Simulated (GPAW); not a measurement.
# SiH4 (SMILES [H][Si]([H])([H])[H]) at r2SCAN-D4/plane waves (scalar-relativistic datasets, plane-wave cutoff 600 eV)

Wanted: a structure relaxation of SiH4. Input form: an ASE script.

The results are computed with GPAW 26.7.0.

2 further runs of the same task are left out: 1 that didn't finish, 1 set aside as unsound or not needed. Runs told in other sessions of the task aren't counted.

**Experimental background.**

All values here are for the gas-phase molecule and come from reference works, so they suit general comparison rather than fine tests. The Si–H bond length is given as 1.480 ± 0.005 Å [3], with 1.479 Å [1] and 1.481 Å [2] beside it.

The vibrational fundamentals include the symmetric stretch ν₁ (a₁) at 2187.0 cm⁻¹, the antisymmetric stretch ν₃ (t₂) at 2190.6 cm⁻¹ and the bend ν₄ (t₂) at 914.2 cm⁻¹ [7]. Anharmonicity puts the observed stretches roughly 80 cm⁻¹ below harmonic frequencies, far more than the gap between the two.

The standard enthalpy of formation of the gas is 34.3 kJ/mol [4]; another compilation gives 8.2 kcal/mol at 298.15 K [6], which is the same value within rounding. Relative to a static reaction energy from solid silicon and H₂, zero-point motion raises the enthalpy by about 20 kJ/mol, and thermal terms at room temperature lower it by about 10 kJ/mol.

The first ionisation energy is 11.00 ± 0.02 eV [10]. This corresponds to the adiabatic threshold; vertical ionisation lies more than 1 eV higher, because the cation distorts strongly from the tetrahedral shape.

For the Si 2p core level, Rydberg series limits in soft X-ray absorption lie at 107.2 eV (2p₃/₂) and 107.8 eV (2p₁/₂) [9]. The difference of 0.6 eV is the spin-orbit splitting. Photoelectron spectroscopy gives a Si 2p binding energy of 107.1 eV [12], slightly below both limits.

Gas-kinetic measurements give Arrhenius activation energies for hydrogen abstraction. For attack by CF₃ they are 4.9 kcal/mol with SiH₄ and 6.0 kcal/mol with SiD₄; for CH₃ they are 6.9 and 8.2 kcal/mol [8]. Deuteration thus raises the activation energy by 1.1 and 1.3 kcal/mol, in the direction expected from the lower zero-point energy of the Si–D bond. These are fitted rate parameters, not classical barrier heights.

The remaining values are less secure. The bend ν₂ (e) is listed at 974.6 cm⁻¹ [7], a little above the usual value of about 970 cm⁻¹. Stretching frequencies of 2180 cm⁻¹ (symmetric) and 2183 cm⁻¹ (antisymmetric) [1] are old and several cm⁻¹ too low. A formation enthalpy of 30.54 kJ/mol [5] is likewise an older figure, below the now usual 34 kJ/mol. The average dipole polarizability of 5.44 × 10⁻²⁴ cm³ [11] is unusually high, the usual value being about 4.8 × 10⁻²⁴ cm³.

Sources

[1] a printed reference work, on XH stretching frequencies of simple hydrides
[2] a printed reference work, on equilibrium geometries of small hydride molecules
[3] a printed reference work, on bond lengths and angles of inorganic molecules
[4] a printed reference work, on standard thermodynamic data of inorganic substances
[5] a printed reference work, on standard thermochemical data of inorganic and organic substances
[6] a printed reference work, on standard thermochemical properties of inorganic compounds
[7] a printed reference work, on vibrational frequencies of small polyatomic molecules
[8] a printed reference work, on gas-phase hydrogen abstraction by radicals from silanes
[9] a printed reference work, on synchrotron absorption and photoionization spectroscopy of molecules
[10] a printed reference work, on ionisation energies of gas-phase atoms and small molecules
[11] a printed reference work, on average electric dipole polarizabilities of molecules
[12] a printed reference work, on core-level binding energies from photoelectron spectroscopy

This is context; the session makes no direct comparison.

### Step 1. The structure to begin with

SiH4: 5 atoms, total charge 0, spin state singlet. As SMILES, `[H][Si]([H])([H])[H]`. The shape is that of a GFN2-xTB optimisation. The run starts from this shape.

Bond lengths: Si1–H2 1.461 Å, Si1–H3 1.461 Å, Si1–H4 1.461 Å, Si1–H5 1.461 Å. Angles: H2–Si1–H3 109.5°, H2–Si1–H4 109.5°, H2–Si1–H5 109.5°, H3–Si1–H4 109.5°, H3–Si1–H5 109.5°, H4–Si1–H5 109.5°.

### Step 2. A structure relaxation at r2SCAN-D4/plane waves (scalar-relativistic datasets, plane-wave cutoff 600 eV)

mol.sdf

```

     RDKit          3D

  5  4  0  0  0  0  0  0  0  0999 V2000
    0.0001   -0.0000    0.0001 Si  0  0  0  0  0  4  0  0  0  0  0  0
    0.0113   -0.0194    1.4609 H   0  0  0  0  0  0  0  0  0  0  0  0
    1.3735    0.0113   -0.4978 H   0  0  0  0  0  0  0  0  0  0  0  0
   -0.6966    1.1967   -0.4657 H   0  0  0  0  0  0  0  0  0  0  0  0
   -0.6882   -1.1885   -0.4975 H   0  0  0  0  0  0  0  0  0  0  0  0
  2  1  1  0
  3  1  1  0
  4  1  1  0
  5  1  1  0
M  END
$$$$
```

mol_relax.py

```python
from ase.calculators.mixing import SumCalculator
from ase.io import read, write
from ase.optimize import GPMin
from dftd4.ase import DFTD4
from gpaw import GPAW, PW

molecule = read("mol.sdf")
molecule.set_cell([12.0, 12.0, 12.0])
molecule.center()

gpaw_calc = GPAW(mode=PW(600), xc="MGGA_X_R2SCAN+MGGA_C_R2SCAN", maxiter=80, txt="-")
molecule.calc = SumCalculator([DFTD4(method="r2SCAN"), gpaw_calc])

opt = GPMin(molecule, trajectory="mol.traj")
converged = opt.run(fmax=0.02, steps=100)
print("Converged:", converged)
print(f"Final energy            {molecule.get_potential_energy():.5f} eV")
print(f"r(H1-Si0)               {molecule.get_distance(1, 0):.4f} Ang")
print(f"r(H2-Si0) = {molecule.get_distance(2, 0):.4f} Ang")
write("relaxed.xyz", molecule)
```

Started as:

```bash
$ OMP_NUM_THREADS=1 python mol_relax.py
```

Output:

```text
__  _  _
 | _ |_)|_||  |
 |__||  | ||/\| - 26.7.0

units:  Angstrom and eV
cores:  1
OpenMP: False

Versions:
  Python: 3.12.14
  ASE:    3.29.0
  Numpy:  2.5.5
  Scipy:  1.18.1
  Libxc:  7.0.0

Input parameters:
  mode=PW(ecut=600.0),
  maxiter=80,
  xc=XC(name='MGGA_X_R2SCAN+MGGA_C_R2SCAN')

Diagonalizing LCAO Hamiltonian
Converting LCAO to pw mode
        .----------------------------.
       /|                            |
      / |                            |
     /  |                            |
    /   |                            |
   /    |                            |
  /     |                            |
 *      |                            |
 |      |                            |
 |      |                            |
 |      |         H                  |
 |      |        H                   |
 |      |         Si  H              |
 |      |       H                    |
 |      |                            |
 |      .----------------------------.
 |     /                            /
 |    /                            /
 |   /                            /
 |  /                            /
 | /                            /
 |/                            /
 *----------------------------*

Atoms  # Å, Bohr magnetons
|   | symbol |        x |        y |        z |    initial magnetic moments |
|---|--------|----------|----------|----------|-----------------------------|
| 0 |     Si | 5.661650 | 5.995900 | 5.518550 | ( 0.0000,  0.0000,  0.0000) |
| 1 |      H | 5.672850 | 5.976500 | 6.979350 | ( 0.0000,  0.0000,  0.0000) |
| 2 |      H | 7.035050 | 6.007200 | 5.020650 | ( 0.0000,  0.0000,  0.0000) |
| 3 |      H | 4.964950 | 7.192600 | 5.052750 | ( 0.0000,  0.0000,  0.0000) |
| 4 |      H | 4.973350 | 4.807400 | 5.020950 | ( 0.0000,  0.0000,  0.0000) |

Unit cell  # Å
| periodic |         x |         y |         z |   lengths |    angles |
|----------|-----------|-----------|-----------|-----------|-----------|
|       no | 12.000000 |  0.000000 |  0.000000 | 12.000000 | 90.000000 |
|       no |  0.000000 | 12.000000 |  0.000000 | 12.000000 | 90.000000 |
|       no |  0.000000 |  0.000000 | 12.000000 | 12.000000 | 90.000000 |

Number of symmetries: 1
Symmetry operations  # r_c * U_cc + t_c -> r_c
|   | kind |            matrix            |
|---|------|------------------------------|
| 0 |  E   |  1, 0, 0,  0, 1, 0,  0, 0, 1 |

BZ-sampling:
  Number of BZ points: 1
  Number of IBZ points: 1

  Monkhorst-Pack size: [1, 1, 1]
  Monkhorst-Pack shift: [0, 0, 0]

K-points  # in reciprocal-cell coordinates
|   |                                coordinates |     weight |
|---|--------------------------------------------|------------|
| 0 | (  0.00000000,   0.00000000,   0.00000000) | 1.00000000 |

Plane wave coefficients: 28874
Cutoff: 600.0 eV

Spin-components: 1 (collinear spins)
Bands:           8
Projectors:      17
Spin-degeneracy: 2
Datatype:        float64

  Storage: CPU
  Wave functions: 3_695_872 bytes (3_695_872 per core)
  Projectors: 10_163_648 bytes (10_163_648 per core)

Parallelization:
  kpt:    1
  domain: 1
  band:   1

Density:
  Valence electrons: 8.0
  Components: 1
  Grid points: [70 70 70]
  Charge: 0.0  # |e|

Potential:
  Grid points: [70 70 70]

species:
  Si:
    name:    Silicon
    Z:       14.0
    valence: 4
    core:    10
    charge:  0.0  # [|e|]
    file:    Si.PBE.gz
    compensation charges:
      type: gauss
      rc: 0.33  # [Å]
      lmax: 2
    cutoffs:
      filter: 1.86  # [Å]
      core: 2.06  # [Å]
    projectors
    | kind |    occ | energy [eV] | rcut [Å] |
    |------|--------|-------------|----------|
    |   3s |  2.000 |     -10.812 |    1.058 |
    |   3p |  2.000 |      -4.081 |    1.058 |
    |    s |        |      16.399 |    1.058 |
    |    p |        |      23.130 |    1.058 |
    |    d |        |       0.000 |    1.058 |

    Using partial waves for Si as LCAO basis

  H:
    name:    Hydrogen
    Z:       1.0
    valence: 1
    core:    0
    charge:  0.0  # [|e|]
    file:    H.PBE.gz
    compensation charges:
      type: gauss
      rc: 0.15  # [Å]
      lmax: 2
    cutoffs:
      filter: 0.85  # [Å]
      core: 0.53  # [Å]
    projectors
    | kind |    occ | energy [eV] | rcut [Å] |
    |------|--------|-------------|----------|
    |   1s |  1.000 |      -6.494 |    0.476 |
    |    s |        |      20.717 |    0.476 |
    |    p |        |       0.000 |    0.476 |

    Using partial waves for H as LCAO basis

Reference energy: -7936.304899  # eV

eigensolver:
  PPCG
  Converge bands: occupied
  niter=2

density mixing:
  MSR1-Mixer
  Pratt-step length: 0.05
  Maximum mixing coefficient: 0.75
  Old densities: 10
  SVD Regularization: 0.005
  Good broyden scale: 1.0
  Trust region scale: 1.0
  Backstep threshold: 4.0
  History deletion threshold: 6.0
  Fourier metric: weight=20.0, sigma=0.015

occupation numbers:
  # Zero width

poisson solver:
  ecut: 4800.0  # eV

xc functional:
  name: MGGA_X_R2SCAN+MGGA_C_R2SCAN with 2 nearest neighbor stencil

Initialization done in: 10.095 s

convergence criteria:
- Maximum [total energy] change in last 3 cyles: 0.0005 eV / valence electron
- Maximum integral of absolute [dens]ity change: 0.0001 electrons / valence electron
- Maximum integral of absolute [eigenst]ate change: 4e-08 eV^2 / valence electron
maximum number of iterations: 80

SCF iterations
|iter     |     time |      energy | eigst |  dens |
|---------|----------|-------------|-------|-------|
|iter:   1| 00:00:14 |  -24.394981 | +0.60 |       |
|iter:   2| 00:00:24 |  -23.287556 | -0.94 | -0.49 |
|iter:   3| 00:00:33 |  -22.484661 | -1.18 | -0.53 |
[... 6 lines of this table left out ...]
|iter:  10| 00:01:40 |  -22.378591c| -7.48c| -4.69c|
[... 1 line left out ...]
Converged in 10 steps
[... 12 lines left out ...]
  Free energy:     -22.378591
[... 2 lines left out ...]
dipole moment: (0.000091, -0.000023, -0.000018)  # |e|*Ang
[... 71 lines left out ...]
convergence criteria:
- Maximum [total energy] change in last 3 cyles: 0.0005 eV / valence electron
[... 13 lines left out ...]
Converged in 11 steps
[... 12 lines left out ...]
  Free energy:     -21.482862
[... 2 lines left out ...]
dipole moment: (0.001096, 0.001720, 0.000137)  # |e|*Ang
[... 69 lines left out ...]
convergence criteria:
- Maximum [total energy] change in last 3 cyles: 0.0005 eV / valence electron
[... 13 lines left out ...]
Converged in 10 steps
[... 12 lines left out ...]
  Free energy:     -22.394848
[... 2 lines left out ...]
dipole moment: (-0.000108, -0.000351, -0.000193)  # |e|*Ang
[... 52 lines left out ...]
Atoms  # Å, Bohr magnetons
|   | symbol |        x |        y |        z |    initial magnetic moments |
|---|--------|----------|----------|----------|-----------------------------|
| 0 |     Si | 5.662621 | 5.997282 | 5.518388 | ( 0.0000,  0.0000,  0.0000) |
| 1 |      H | 5.673242 | 5.976416 | 7.000694 | ( 0.0000,  0.0000,  0.0000) |
| 2 |      H | 7.054915 | 6.007260 | 5.013329 | ( 0.0000,  0.0000,  0.0000) |
| 3 |      H | 4.954598 | 7.210036 | 5.046149 | ( 0.0000,  0.0000,  0.0000) |
| 4 |      H | 4.962381 | 4.788814 | 5.013539 | ( 0.0000,  0.0000,  0.0000) |

Unit cell  # Å
| periodic |         x |         y |         z |   lengths |    angles |
|----------|-----------|-----------|-----------|-----------|-----------|
|       no | 12.000000 |  0.000000 |  0.000000 | 12.000000 | 90.000000 |
|       no |  0.000000 | 12.000000 |  0.000000 | 12.000000 | 90.000000 |
|       no |  0.000000 |  0.000000 | 12.000000 | 12.000000 | 90.000000 |

Initialization done in: 5.268 s

convergence criteria:
- Maximum [total energy] change in last 3 cyles: 0.0005 eV / valence electron
- Maximum integral of absolute [dens]ity change: 0.0001 electrons / valence electron
- Maximum integral of absolute [eigenst]ate change: 4e-08 eV^2 / valence electron
maximum number of iterations: 80

SCF iterations
|iter     |     time |      energy | eigst |  dens |
|---------|----------|-------------|-------|-------|
|iter:   1| 00:05:23 |  -22.398844c| -3.21 |       |
|iter:   2| 00:05:33 |  -22.397651c| -4.65 | -2.29 |
|iter:   3| 00:05:42 |  -22.396580c| -4.23 | -2.34 |
|iter:   4| 00:05:52 |  -22.396276c| -4.46 | -2.75 |
|iter:   5| 00:06:01 |  -22.396261c| -5.65 | -3.11 |
|iter:   6| 00:06:10 |  -22.396262c| -6.95 | -3.75 |
|iter:   7| 00:06:20 |  -22.396262c| -7.41c| -4.13c|

Converged in 7 steps
SCF loop duration: 59.877 s (8.554 s/step)
Energy contributions relative to reference atoms: (reference = -7936.304899)

Energy contributions:
  Kinetic:          19.134364
  Coulomb:         -21.505908
  Zero:             -0.023599
  External:          0.000000
  Xc:              -20.001118
  Entropy:           0.000000
  Spinorbit:         0.000000
  ----------------------------
  Free energy:     -22.396262
  Extrapolated:    -22.396262

dipole moment: (0.001270, 0.001568, -0.000118)  # |e|*Ang

Fermi level: -4.354
Eigenvalues  # (at kpt = [0.000, 0.000, 0.000])
| band index |      eig [eV] | occ [0-2] |
|------------|---------------|-----------|
|          0 |       -13.828 |     2.000 |
|          1 |        -8.717 |     2.000 |
|          2 |        -8.711 |     2.000 |
[... 4 lines of this table left out ...]
|          7 |         0.939 |     0.000 |

Gap: 8.686 eV
Transition (v -> c):
  (s=0, k=0, n=3, [0.00, 0.00, 0.00]) -> (s=0, k=0, n=4, [0.00, 0.00, 0.00])
No difference between direct/indirect transitions
vacuum-level: 0.153  # V

Forces  # eV/Ang
|        x |        y |        z |
|----------|----------|----------|
| -0.04204 | -0.05816 | -0.00169 |  # Si   0
|  0.00294 |  0.00373 | -0.00096 |  # H    1
|  0.02205 |  0.00315 | -0.00793 |  # H    2
| -0.00490 |  0.01490 | -0.00439 |  # H    3
|  0.02137 |  0.03691 |  0.01492 |  # H    4

Force computation time: 3.202  # s
GPMin:    2 hh:mm:ss      -22.405829        0.071775
        .----------------------------.
       /|                            |
      / |                            |
     /  |                            |
    /   |                            |
   /    |                            |
  /     |                            |
 *      |                            |
 |      |                            |
 |      |                            |
 |      |         H                  |
 |      |        H                   |
 |      |         Si  H              |
 |      |       H                    |
 |      |                            |
 |      .----------------------------.
 |     /                            /
 |    /                            /
 |   /                            /
 |  /                            /
 | /                            /
 |/                            /
 *----------------------------*

Atoms  # Å, Bohr magnetons
|   | symbol |        x |        y |        z |    initial magnetic moments |
|---|--------|----------|----------|----------|-----------------------------|
| 0 |     Si | 5.661657 | 5.995952 | 5.518348 | ( 0.0000,  0.0000,  0.0000) |
| 1 |      H | 5.673313 | 5.976503 | 7.000666 | ( 0.0000,  0.0000,  0.0000) |
| 2 |      H | 7.055416 | 6.007329 | 5.013145 | ( 0.0000,  0.0000,  0.0000) |
| 3 |      H | 4.954484 | 7.210374 | 5.046051 | ( 0.0000,  0.0000,  0.0000) |
| 4 |      H | 4.962871 | 4.789665 | 5.013889 | ( 0.0000,  0.0000,  0.0000) |

Unit cell  # Å
| periodic |         x |         y |         z |   lengths |    angles |
|----------|-----------|-----------|-----------|-----------|-----------|
|       no | 12.000000 |  0.000000 |  0.000000 | 12.000000 | 90.000000 |
|       no |  0.000000 | 12.000000 |  0.000000 | 12.000000 | 90.000000 |
|       no |  0.000000 |  0.000000 | 12.000000 | 12.000000 | 90.000000 |

Initialization done in: 5.497 s

convergence criteria:
- Maximum [total energy] change in last 3 cyles: 0.0005 eV / valence electron
- Maximum integral of absolute [dens]ity change: 0.0001 electrons / valence electron
- Maximum integral of absolute [eigenst]ate change: 4e-08 eV^2 / valence electron
maximum number of iterations: 80

SCF iterations
|iter     |     time |      energy | eigst |  dens |
|---------|----------|-------------|-------|-------|
|iter:   1| 00:06:32 |  -22.396378c| -4.70 |       |
|iter:   2| 00:06:41 |  -22.396382c| -5.71 | -3.04 |
|iter:   3| 00:06:50 |  -22.396352c| -5.16 | -3.07 |
|iter:   4| 00:06:58 |  -22.396352c| -6.21 | -3.54 |
|iter:   5| 00:07:07 |  -22.396353c| -6.97 | -3.80 |
|iter:   6| 00:07:17 |  -22.396353c| -7.93c| -4.70c|

Converged in 6 steps
SCF loop duration: 48.407 s (8.068 s/step)
Energy contributions relative to reference atoms: (reference = -7936.304899)

Energy contributions:
  Kinetic:          19.139381
  Coulomb:         -21.509673
  Zero:             -0.023615
  External:          0.000000
  Xc:              -20.002446
  Entropy:           0.000000
  Spinorbit:         0.000000
  ----------------------------
  Free energy:     -22.396353
  Extrapolated:    -22.396353

dipole moment: (0.000133, 0.000001, -0.000182)  # |e|*Ang

Fermi level: -4.359
Eigenvalues  # (at kpt = [0.000, 0.000, 0.000])
| band index |      eig [eV] | occ [0-2] |
|------------|---------------|-----------|
|          0 |       -13.828 |     2.000 |
|          1 |        -8.710 |     2.000 |
|          2 |        -8.708 |     2.000 |
[... 4 lines of this table left out ...]
|          7 |         0.927 |     0.000 |

Gap: 8.696 eV
Transition (v -> c):
  (s=0, k=0, n=3, [0.00, 0.00, 0.00]) -> (s=0, k=0, n=4, [0.00, 0.00, 0.00])
No difference between direct/indirect transitions
vacuum-level: 0.152  # V

Forces  # eV/Ang
|        x |        y |        z |
|----------|----------|----------|
|  0.00063 |  0.00076 | -0.00013 |  # Si   0
|  0.00068 |  0.00055 | -0.00095 |  # H    1
| -0.00170 | -0.00020 | -0.00019 |  # H    2
|  0.00024 | -0.00099 |  0.00046 |  # H    3
| -0.00024 |  0.00037 |  0.00089 |  # H    4

Force computation time: 3.483  # s
GPMin:    3 hh:mm:ss      -22.405920        0.001514
Converged: True
Final energy            -22.40592 eV
r(H1-Si0)               1.4825 Ang
r(H2-Si0) = 1.4825 Ang
```

It took 7.4 min on 1 thread of Intel Xeon at 2.50GHz (Skylake/Cascade Lake), shared host; peak memory 0.83 GiB.

Step by step:

```
step  energy from the first frame kept (eV)  largest force (eV/Å)
   0                                 0.0000                0.4218
   1                                -0.0163                0.1208
   2                                -0.0177                0.0718
   3                                -0.0178                0.0015
```

After the run. Bond lengths: Si1–H2 1.482 Å, Si1–H3 1.483 Å, Si1–H4 1.483 Å, Si1–H5 1.483 Å. Angles: H2–Si1–H3 109.5°, H2–Si1–H4 109.5°, H2–Si1–H5 109.5°, H3–Si1–H4 109.5°, H3–Si1–H5 109.5°, H4–Si1–H5 109.5°.

### Step 3. What came out

At r2SCAN-D4/plane waves (scalar-relativistic datasets, plane-wave cutoff 600 eV):

```
                                                 quantity         value
   energy as printed (from the program's reference atoms)   -22.4059 eV
                                            dipole moment        0.00 D
HOMO energy (shifted to the vacuum level, unlike the log)      -8.86 eV
LUMO energy (shifted to the vacuum level, unlike the log)      -0.16 eV
                                            HOMO–LUMO gap       8.70 eV
                                        dispersion energy  -0.92 kJ/mol
```

In words: At the final geometry: Bond lengths: Si1–H2 1.482 Å, Si1–H3 1.483 Å, Si1–H4 1.483 Å, Si1–H5 1.483 Å. Angles: H2–Si1–H3 109.5°, H2–Si1–H4 109.5°, H2–Si1–H5 109.5°, H3–Si1–H4 109.5°, H3–Si1–H5 109.5°, H4–Si1–H5 109.5°. The optimisation took 3 steps and changed the energy by -0.018 eV.
